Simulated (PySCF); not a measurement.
**MC-PDFT(4,6)/aug-cc-pVDZ run of H2Se (SMILES [SeH2])**

What is the vertical ionisation energy of H2Se at MC-PDFT(4,6)/aug-cc-pVDZ? 

The results are computed with PySCF 2.14.0.

9 further runs of the same task are left out: 1 that didn't finish, 8 set aside as unsound or not needed.

**Experimental background.**

All values here are for gaseous H₂Se and are taken from reference works.

Infrared spectroscopy gives the three fundamentals of the ground state, X ¹A₁: the symmetric stretch ν₁ at 2344.5 cm⁻¹, the bend ν₂ at 1034.2 cm⁻¹ and the antisymmetric stretch ν₃ at 2357.8 cm⁻¹ [1]. The two stretches are thus only 13.3 cm⁻¹ apart. These are observed transitions, not harmonic wavenumbers. Anharmonicity places the stretches roughly 90 cm⁻¹, and the bend roughly 20 cm⁻¹, below the harmonic values that a static calculation yields.

Infrared and microwave spectroscopy together give the ground-state rotational constants A₀ = 8.1703 cm⁻¹, B₀ = 7.7272 cm⁻¹ and C₀ = 3.9013 cm⁻¹ [1]. They are averaged over the zero-point vibration, which makes C₀ slightly smaller than the constant of the equilibrium geometry. The same techniques give a ground-state H–Se–H angle of 91° [1].

Other compiled structural data agree closely with this angle, at 91.0° [3] and 90.6° [5]. The Se–H bond length is listed as 1.46 Å [3] and as 1.47 Å [4]; the longer figure is an old one, and the usual length is 1.46 Å. The compiled angles and lengths describe the geometry well enough for a general check, but they are not a fine test of a calculated structure.

Ultraviolet absorption shows a diffuse A–X band with its maximum at 1970 Å [1], or about 6.3 eV. This is the position of greatest absorption, not the origin of the electronic transition. Rydberg series in the ultraviolet converge to a first ionisation potential of 9.881 eV [1]. Another compiled value for the first ionisation energy is 9.892 ± 0.005 eV [2], higher by 0.011 eV, or about twice the quoted uncertainty.

For the electric dipole moment, a compiled value of 0.4 D [3] is old and coarse. It is well below the usual value of about 0.63 D and is a poor reference for a calculated moment.

Sources

[1] a printed reference work, on molecular constants of electronic states of triatomic hydrides
[2] a printed reference work, on ionisation energies of gas-phase atoms and small molecules
[3] a printed reference work, on dipole moments and bond data of small molecules
[4] a printed reference work, on XH stretching frequencies of simple hydrides
[5] a printed reference work, on bond lengths and angles of gas-phase molecules

This is context; the session makes no direct comparison.

### Step 1. The structure to begin with

H2Se has 3 atoms, charge 0, and is taken as a singlet. SMILES: `[SeH2]`. The shape comes from GFN2-xTB, which is rough for such elements, and wasn't checked as a minimum.

Bond lengths: Se1–H2 1.438 Å, Se1–H3 1.438 Å. Angles: H2–Se1–H3 91.2°.

### Step 2. The energy at MC-PDFT(4,6)/aug-cc-pVDZ

The input, geometry.xyz:

```xyz
3
H2Se
Se     0.549910    -0.269430     0.274820
H      0.044450     1.070610     0.141020
H     -0.594360    -0.801190    -0.415830
```

The input, calc.py:

```python
from pyscf import gto, scf, mcpdft

mol = gto.M(
    atom='geometry.xyz',
    spin=0,
    max_memory=1860,
    basis='aug-cc-pvdz',
    verbose=3,
    charge=0,
)

calc0 = scf.RHF(mol)
calc0.kernel()

cas = mcpdft.CASSCF(calc0, 'tBLYP', 6, 4)
cas.fix_spin_(ss=0.0)
cas.natorb = True
cas.kernel()
e_tot = cas.e_tot
print('E(%s) = %.9f' % ('MC-PDFT', e_tot))
calc0.analyze()
```

The run is started by

```bash
$ OMP_NUM_THREADS=1 python calc.py
```

Standard output:

```text
converged SCF energy = -2400.97429489615
CASSCF energy = -2401.01528751944
CASCI E = -2401.01528751944  E(CI) = -4.01779520294849  S^2 = 0.0000000
MC-PDFT state 0 E = -2402.7290521719005, Eot(tBLYP) = -87.95906850780807
E(MC-PDFT) = -2402.729052172
**** MO energy ****
MO #1   energy= -460.891995926415  occ= 2
MO #2   energy= -60.6900756458416  occ= 2
MO #3   energy= -54.2926289111301  occ= 2
MO #4   energy= -54.2921646483081  occ= 2
MO #5   energy= -54.2914681298825  occ= 2
MO #6   energy= -8.9320788881975   occ= 2
MO #7   energy= -6.66708612646387  occ= 2
MO #8   energy= -6.66420445655041  occ= 2
MO #9   energy= -6.65830835327434  occ= 2
MO #10  energy= -2.65228771446234  occ= 2
MO #11  energy= -2.64974750371711  occ= 2
MO #12  energy= -2.64279413913775  occ= 2
MO #13  energy= -2.63938254174723  occ= 2
MO #14  energy= -2.63883500355271  occ= 2
MO #15  energy= -0.938660582399851 occ= 2
MO #16  energy= -0.561424031550094 occ= 2
MO #17  energy= -0.480558739834726 occ= 2
MO #18  energy= -0.359404732616105 occ= 2
MO #19  energy= 0.0345721663645211 occ= 0
MO #20  energy= 0.0652997159659154 occ= 0
MO #21  energy= 0.0982610084169498 occ= 0
MO #22  energy= 0.100037971502433  occ= 0
MO #23  energy= 0.113325548382911  occ= 0
MO #24  energy= 0.173691703120383  occ= 0
MO #25  energy= 0.191572491336618  occ= 0
MO #26  energy= 0.221291669305961  occ= 0
MO #27  energy= 0.262643809972997  occ= 0
MO #28  energy= 0.289226956962545  occ= 0
MO #29  energy= 0.293174020596972  occ= 0
MO #30  energy= 0.404294460373044  occ= 0
MO #31  energy= 0.421595701992466  occ= 0
MO #32  energy= 0.463171439826931  occ= 0
MO #33  energy= 0.488507282751535  occ= 0
MO #34  energy= 0.490903115446316  occ= 0
MO #35  energy= 0.499747014258078  occ= 0
MO #36  energy= 0.558608899653055  occ= 0
MO #37  energy= 0.643363495577715  occ= 0
MO #38  energy= 0.792255577121244  occ= 0
MO #39  energy= 0.800926545417695  occ= 0
MO #40  energy= 0.825969009599117  occ= 0
MO #41  energy= 0.841815824488043  occ= 0
MO #42  energy= 0.945477142820394  occ= 0
MO #43  energy= 1.01105990523792   occ= 0
MO #44  energy= 1.01268613311064   occ= 0
MO #45  energy= 1.02390053912394   occ= 0
MO #46  energy= 1.16933326702512   occ= 0
MO #47  energy= 1.30302984508294   occ= 0
MO #48  energy= 1.34238180199118   occ= 0
MO #49  energy= 1.77251989580037   occ= 0
MO #50  energy= 1.84622598130334   occ= 0
MO #51  energy= 1.89201056303621   occ= 0
MO #52  energy= 1.97034505737851   occ= 0
MO #53  energy= 2.25755513610942   occ= 0
MO #54  energy= 2.32460922097526   occ= 0
 ** Mulliken atomic charges  **
charge of    0Se =     -0.08512
charge of    1H =      0.04256
charge of    2H =      0.04256
Dipole moment(X, Y, Z, Debye): -0.69084,  0.33848, -0.34524
```

Wall time 12 s (1 thread of Arm Neoverse V1, shared host); peak memory 0.24 GiB.

### Step 3. The doublet cation

The input, input.xyz:

```xyz
3
H2Se
Se     0.549910    -0.269430     0.274820
H      0.044450     1.070610     0.141020
H     -0.594360    -0.801190    -0.415830
```

The input, job.py:

```python
from pyscf import gto, scf, mcpdft

mol = gto.M(
    atom='input.xyz',
    verbose=3,
    charge=1,
    max_memory=1860,
    spin=1,
    basis='aug-cc-pvdz',
)

mf = scf.ROHF(mol)
mf.kernel()
if not mf.converged:
    mf = mf.newton().run(mf.mo_coeff, mf.mo_occ)

cas = mcpdft.CASSCF(mf, 'tBLYP', 6, 3)
cas.fix_spin_(ss=0.75)
cas.natorb = True
cas.kernel()
e_final = cas.e_tot
print('Final energy', e_final)
dip = mf.dip_moment()
pop, q = mf.mulliken_pop()
```

The run is started by

```bash
$ OMP_NUM_THREADS=1 python job.py
```

Standard output:

```text
converged SCF energy = -2400.64672179461
CASSCF energy = -2400.67686699266
CASCI E = -2400.67686699266  E(CI) = -3.78095985365735  S^2 = 0.7500000
MC-PDFT state 0 E = -2402.3721117735245, Eot(tBLYP) = -87.67852892771367
Final energy -2402.3721117735245

WARN: System has nonzero charge 1; the dipole moment is origin-dependent.
Location of origin: [0. 0. 0.]

Dipole moment(X, Y, Z, Debye):  1.26114, -0.61791,  0.63027
 ** Mulliken pop  **
pop of  0 Se 1s           2.00002
pop of  0 Se 2s           2.00123
pop of  0 Se 3s           2.02429
pop of  0 Se 4s           1.07400
pop of  0 Se 5s           0.81052
pop of  0 Se 6s          -0.00483
pop of  0 Se 2px          1.99999
pop of  0 Se 2py          1.99999
pop of  0 Se 2pz          2.00000
pop of  0 Se 3px          2.00062
pop of  0 Se 3py          2.00088
pop of  0 Se 3pz          2.00075
pop of  0 Se 4px          0.73042
pop of  0 Se 4py          0.67823
pop of  0 Se 4pz          0.60619
pop of  0 Se 5px          0.53220
pop of  0 Se 5py          0.51571
pop of  0 Se 5pz          0.47364
pop of  0 Se 6px         -0.00804
pop of  0 Se 6py         -0.02247
pop of  0 Se 6pz         -0.00771
pop of  0 Se 3dxy         1.99442
pop of  0 Se 3dyz         1.99423
pop of  0 Se 3dz^2        1.99430
pop of  0 Se 3dxz         1.99440
pop of  0 Se 3dx2-y2      1.99441
pop of  0 Se 4dxy         0.02597
pop of  0 Se 4dyz         0.00866
pop of  0 Se 4dz^2        0.01201
pop of  0 Se 4dxz         0.01906
pop of  0 Se 4dx2-y2      0.02571
pop of  0 Se 5dxy         0.01301
pop of  0 Se 5dyz         0.00319
pop of  0 Se 5dz^2        0.00474
pop of  0 Se 5dxz         0.00926
pop of  0 Se 5dx2-y2      0.01237
pop of  1 H 1s            0.66726
pop of  1 H 2s            0.05769
pop of  1 H 3s            0.00976
pop of  1 H 2px           0.00591
pop of  1 H 2py           0.02133
pop of  1 H 2pz           0.00327
pop of  1 H 3px          -0.01177
pop of  1 H 3py          -0.00260
pop of  1 H 3pz          -0.00655
pop of  2 H 1s            0.66726
pop of  2 H 2s            0.05769
pop of  2 H 3s            0.00976
pop of  2 H 2px           0.01681
pop of  2 H 2py           0.00569
pop of  2 H 2pz           0.00801
pop of  2 H 3px          -0.01399
pop of  2 H 3py           0.00060
pop of  2 H 3pz          -0.00752
 ** Mulliken atomic charges  **
charge of    0Se =      0.48860
charge of    1H =      0.25570
charge of    2H =      0.25570
```

Wall time 5.4 s (1 thread of Arm Neoverse V1, shared host); peak memory 0.24 GiB.

### Step 4. Results

At MC-PDFT(4,6)/aug-cc-pVDZ:

```
                                           quantity           value
                         singlet H2Se: total energy  -2402.72905 Eh
 singlet H2Se: dipole moment (Hartree–Fock density)          0.84 D
  singlet H2Se: HOMO energy (Hartree–Fock orbitals)        -9.78 eV
  singlet H2Se: LUMO energy (Hartree–Fock orbitals)         0.94 eV
singlet H2Se: HOMO–LUMO gap (Hartree–Fock orbitals)        10.72 eV
                       doublet cation: total energy  -2402.37211 Eh
 vertical ionisation energy (to the doublet cation)        9.713 eV
```

What this shows: Removing an electron at fixed nuclei costs 9.71 eV (937 kJ/mol). Mulliken charges (doublet cation) of the mean-field density run from +0.26 on H2 to +0.49 on Se1; in a basis this large or diffuse they mean little.
